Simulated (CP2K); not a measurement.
# RbF (SMILES [F][Rb]): PM6

What is the energy change on altering one bond length of RbF at PM6? 

The results are computed with CP2K 2026.2.

2 further runs of the same task are left out: 1 that didn't finish, 1 set aside as unsound or not needed.

**What is known from experiment.**

Rubidium fluoride, RbF, as a free gas-phase molecule

The free RbF molecule is a strongly ionic diatomic, close to Rb⁺F⁻, with a compiled equilibrium bond length Re of 227.0 pm [1]. As an equilibrium distance, this compares directly with the minimum of a calculated potential curve.

The charge separation shows in the electric dipole moment, given in reference works as 28.53 × 10⁻³⁰ C m [1] and 8.55 D [2], which are the same within rounding.

The stretching frequency is 373.3 cm⁻¹ [1]. The source calls it the fundamental, but it is probably the harmonic constant ωe, which compares directly with the harmonic frequency of a static calculation. The true fundamental would then lie roughly 4 cm⁻¹ lower, because of anharmonicity.

For breaking the bond, the compiled energies differ. One is 485 kJ/mol, given as De for dissociation to neutral atoms [1]; the others are 119.5 kcal/mol [4] and 120 kcal/mol [3], some 15 to 17 kJ/mol higher. The zero-point energy of the molecule, about 2 kJ/mol, cannot explain that gap, since it would make De the higher value, not the lower.

The enthalpy of formation of the gas from the elements is −77.7 kcal/mol at 298.15 K, an old compiled value [5]. Combined with the well-known formation enthalpies of the gaseous atoms, it implies a bond energy closer to the lower of the dissociation energies above.

Sources

[1] a printed reference work, on ionic bonding in gas-phase alkali halide molecules
[2] a printed reference work, on bond lengths and dipole moments of small molecules
[3] a printed reference work, on flame atomization and dissociation of metal compounds
[4] a printed reference work, on bond lengths and energies of heteronuclear diatomics
[5] a printed reference work, on thermodynamic tables of gaseous halides and elements

This is context; the session makes no direct comparison.

## 1. The system as given

RbF: 2 atoms, total charge 0, spin state singlet. SMILES: `[F][Rb]`. Geometry: a GFN2-xTB relaxation, a rough one for these elements and not checked as a minimum.

Bond lengths: F1–Rb2 2.198 Å.

## 2. Energy and gradient at PM6

Input file gas.inp:

```
&GLOBAL
   PROJECT_NAME gas
   RUN_TYPE ENERGY_FORCE
   PRINT_LEVEL MEDIUM
&END

&FORCE_EVAL
   METHOD Quickstep
   &DFT
      CHARGE 0
      MULTIPLICITY 1
      &QS
         METHOD PM6
         EPS_DEFAULT 1.0E-10
         &SE
            &COULOMB
               CUTOFF [angstrom] 50
               RC_RANGE [angstrom] 0
            &END
            &EXCHANGE
               CUTOFF [angstrom] 50
               RC_RANGE [angstrom] 0
            &END
         &END
      &END
      &POISSON
         PERIODIC NONE
         POISSON_SOLVER ANALYTIC
      &END
      &SCF
         SCF_GUESS ATOMIC
         EPS_SCF 1.0E-06
         MAX_SCF 100
         ADDED_MOS 8
         &DIAGONALIZATION
            ALGORITHM STANDARD
         &END
         &MIXING
            METHOD DIRECT_P_MIXING
            ALPHA 0.4
         &END
      &END
      &PRINT
         &MOMENTS
            PERIODIC F
            REFERENCE COM
            MAX_MOMENT 1
         &END
         &MO ON
            ENERGIES T
            OCCUPATION_NUMBERS T
            NDIGITS 6
            &EACH
               QS_SCF 0
            &END
            ADD_LAST NUMERIC
         &END
         &HIRSHFELD OFF
         &END
      &END
   &END
   &SUBSYS
      &CELL
         ABC [angstrom] 8 8 10.2
         PERIODIC NONE
      &END
      &COORD
         F      0.000000     0.000000     0.000000
         Rb     0.000000     0.000000     2.197590
      &END
      &TOPOLOGY
         &CENTER_COORDINATES
         &END
      &END
   &END
   &PRINT
      &FORCES ON
      &END
   &END
&END
```

Launch:

```sh
$ OMP_NUM_THREADS=1 cp2k.psmp gas.inp > gas.out
```

The log of the run:

```text
CP2K| version string:                                       CP2K version 2026.2
[...]
 GLOBAL| Method name                                                        CP2K
[...]
 GLOBAL| Run type                                                   ENERGY_FORCE
[...]
 *** WARNING in qs_environment.F:2210 :: More added MOs requested than     ***
 *** available. The full set of unoccupied MOs will be used. Use           ***
 *** 'ADDED_MOS -1' to always use all available MOs and to get rid of this ***
[...]
                             - Atoms:                                          2
[...]
                             - Spherical basis functions:                      8
[...]
 Number of electrons:                                                          8
[...]
     1 P_Mix/Diag. 0.40E+00    0.0     0.24999526       -16.7126375000 -1.67E+01
[...]
    13 DIIS/Diag.  0.23E-06    0.0     0.00000032       -17.5608411568 -9.63E-13
  *** SCF run converged in    13 steps ***
  Core-core repulsion energy [eV]:                             37.24355759608785
  Core Hamiltonian energy [eV]:                              -862.32196837746119
  Two-electron integral energy [eV]:                          694.44724244070301
  Electronic energy [eV]:                                    -515.09834715710974
  Total energy [eV]:                                         -477.85478956102190
  Atomic reference energy [eV]:                               473.46317323993298
  Heat of formation [kcal/mol]:                              -101.27308625566700
[...]
 SE_DIPOLE| Moment [Debye]         -0.00000000       0.00000000      -9.22272880
 SE_DIPOLE| Derivative [a.u.]       0.00000000       0.00000000       0.00000000
 ENERGY| Total FORCE_EVAL ( QS ) energy [hartree]            -17.560841156775297
 FORCES| Atomic forces [hartree/bohr]
 FORCES|   Atom     x               y               z               |f|
 FORCES|      1  1.15680261E-17  6.92404568E-18  2.01632341E-03   2.01632341E-03
 FORCES|      2 -1.15680261E-17 -6.92404568E-18 -2.01632341E-03   2.01632341E-03
 FORCES| Sum     0.00000000E+00  0.00000000E+00  0.00000000E+00
 FORCES| Total atomic force                                       0.00000000E+00
[...]
```

Wall time 0.84 s (1 thread of AMD EPYC 9R45 (Zen 5), shared host); peak memory 0.19 GiB.

## 3. The distorted shape

Input file run.inp:

```
&FORCE_EVAL
   METHOD Quickstep
   &DFT
      &QS
         METHOD PM6
         EPS_DEFAULT 1.0E-10
         &SE
            &COULOMB
               CUTOFF [angstrom] 50
               RC_RANGE [angstrom] 0
            &END COULOMB
            &EXCHANGE
               CUTOFF [angstrom] 50
               RC_RANGE [angstrom] 0
            &END EXCHANGE
         &END SE
      &END QS
      ! cluster boundary conditions
      &POISSON
         PERIODIC NONE
         POISSON_SOLVER ANALYTIC
      &END POISSON
      ! SCF settings
      &SCF
         SCF_GUESS ATOMIC
         EPS_SCF 1.0E-06
         MAX_SCF 100
         ADDED_MOS 8
         &DIAGONALIZATION
            ALGORITHM STANDARD
         &END DIAGONALIZATION
         &MIXING
            METHOD DIRECT_P_MIXING
            ALPHA 0.4
         &END MIXING
      &END SCF
      ! extra output
      &PRINT
         &MOMENTS
            PERIODIC F
            REFERENCE COM
            MAX_MOMENT 1
         &END MOMENTS
         &MO ON
            ENERGIES T
            OCCUPATION_NUMBERS T
            NDIGITS 6
            &EACH
               QS_SCF 0
            &END EACH
            ADD_LAST NUMERIC
         &END MO
         &HIRSHFELD OFF
         &END HIRSHFELD
      &END PRINT
   &END DFT
   ! atoms, cell and kinds
   &SUBSYS
      &CELL
         ABC 8 8 12.4
         PERIODIC NONE
      &END CELL
      &COORD
         F      0.000000     0.000000    -2.197610
         Rb     0.000000     0.000000     2.197590
      &END COORD
      &TOPOLOGY
         &CENTER_COORDINATES
         &END CENTER_COORDINATES
      &END TOPOLOGY
   &END SUBSYS
   &PRINT
      &FORCES ON
      &END FORCES
   &END PRINT
&END FORCE_EVAL

&GLOBAL
   PROJECT_NAME run
   RUN_TYPE ENERGY_FORCE
   PRINT_LEVEL MEDIUM
&END GLOBAL
```

Launch:

```sh
$ OMP_NUM_THREADS=1 cp2k.psmp -i run.inp -o run.out
```

The log of the run:

```text
CP2K| version string:                                       CP2K version 2026.2
[...]
 GLOBAL| Method name                                                        CP2K
[...]
 GLOBAL| Run type                                                   ENERGY_FORCE
[...]
 *** WARNING in qs_environment.F:2210 :: More added MOs requested than     ***
 *** available. The full set of unoccupied MOs will be used. Use           ***
 *** 'ADDED_MOS -1' to always use all available MOs and to get rid of this ***
[...]
                             - Atoms:                                          2
[...]
                             - Spherical basis functions:                      8
[...]
 Number of electrons:                                                          8
[...]
     1 P_Mix/Diag. 0.40E+00    0.0     0.25000000       -16.7293566838 -1.67E+01
[...]
    12 DIIS/Diag.  0.26E-06    0.0     0.00000080       -17.4463572887 -5.39E-12
  *** SCF run converged in    12 steps ***
  Core-core repulsion energy [eV]:                             21.46058661028639
  Core Hamiltonian energy [eV]:                              -872.57407865643825
  Two-electron integral energy [eV]:                          752.74793392889057
  Electronic energy [eV]:                                    -496.20011169199296
  Total energy [eV]:                                         -474.73952508170640
  Atomic reference energy [eV]:                               473.46317323993298
  Heat of formation [kcal/mol]:                               -29.43337502954989
[...]
 SE_DIPOLE| Moment [Debye]          0.00000000       0.00000000     -20.98162300
 SE_DIPOLE| Derivative [a.u.]       0.00000000       0.00000000       0.00000000
 ENERGY| Total FORCE_EVAL ( QS ) energy [hartree]            -17.446357288709564
 FORCES| Atomic forces [hartree/bohr]
 FORCES|   Atom     x               y               z               |f|
 FORCES|      1  2.33948721E-19  1.76278407E-18  1.33285911E-02   1.33285911E-02
 FORCES|      2 -2.33948721E-19 -1.76278407E-18 -1.33285911E-02   1.33285911E-02
 FORCES| Sum     0.00000000E+00  0.00000000E+00  0.00000000E+00
 FORCES| Total atomic force                                       0.00000000E+00
[...]
```

Wall time 0.84 s (1 thread of AMD EPYC 9R45 (Zen 5), shared host); peak memory 0.19 GiB.

## 4. What came out

Level: PM6.

| quantity | value |
| --- | --- |
| first shape: total energy | -17.56084 Eh |
| first shape: dipole moment | 9.22 D |
| first shape: HOMO energy | -9.74 eV |
| first shape: LUMO energy | 1.87 eV |
| first shape: HOMO–LUMO gap | 11.61 eV |
| first shape: heat of formation | -101.3 kcal/mol |
| first shape: largest force on an atom | 0.104 eV/Å |
| distorted shape: total energy | -17.44636 Eh |
| distorted shape: dipole moment | 20.98 D |
| distorted shape: HOMO energy | -6.60 eV |
| distorted shape: LUMO energy | -0.48 eV |
| distorted shape: HOMO–LUMO gap | 6.12 eV |
| distorted shape: heat of formation at this unrelaxed shape | -29.4 kcal/mol |
| distorted shape: largest force on an atom | 0.685 eV/Å |
| energy change with the F1–Rb2 bond stretched from 2.198 to 4.395 Å | 3.115 eV |

In words: With the F1–Rb2 bond stretched from 2.198 to 4.395 Å the energy rises by 3.12 eV (72 kcal/mol). The first shape isn't relaxed at this level, so the change isn't measured from a minimum.
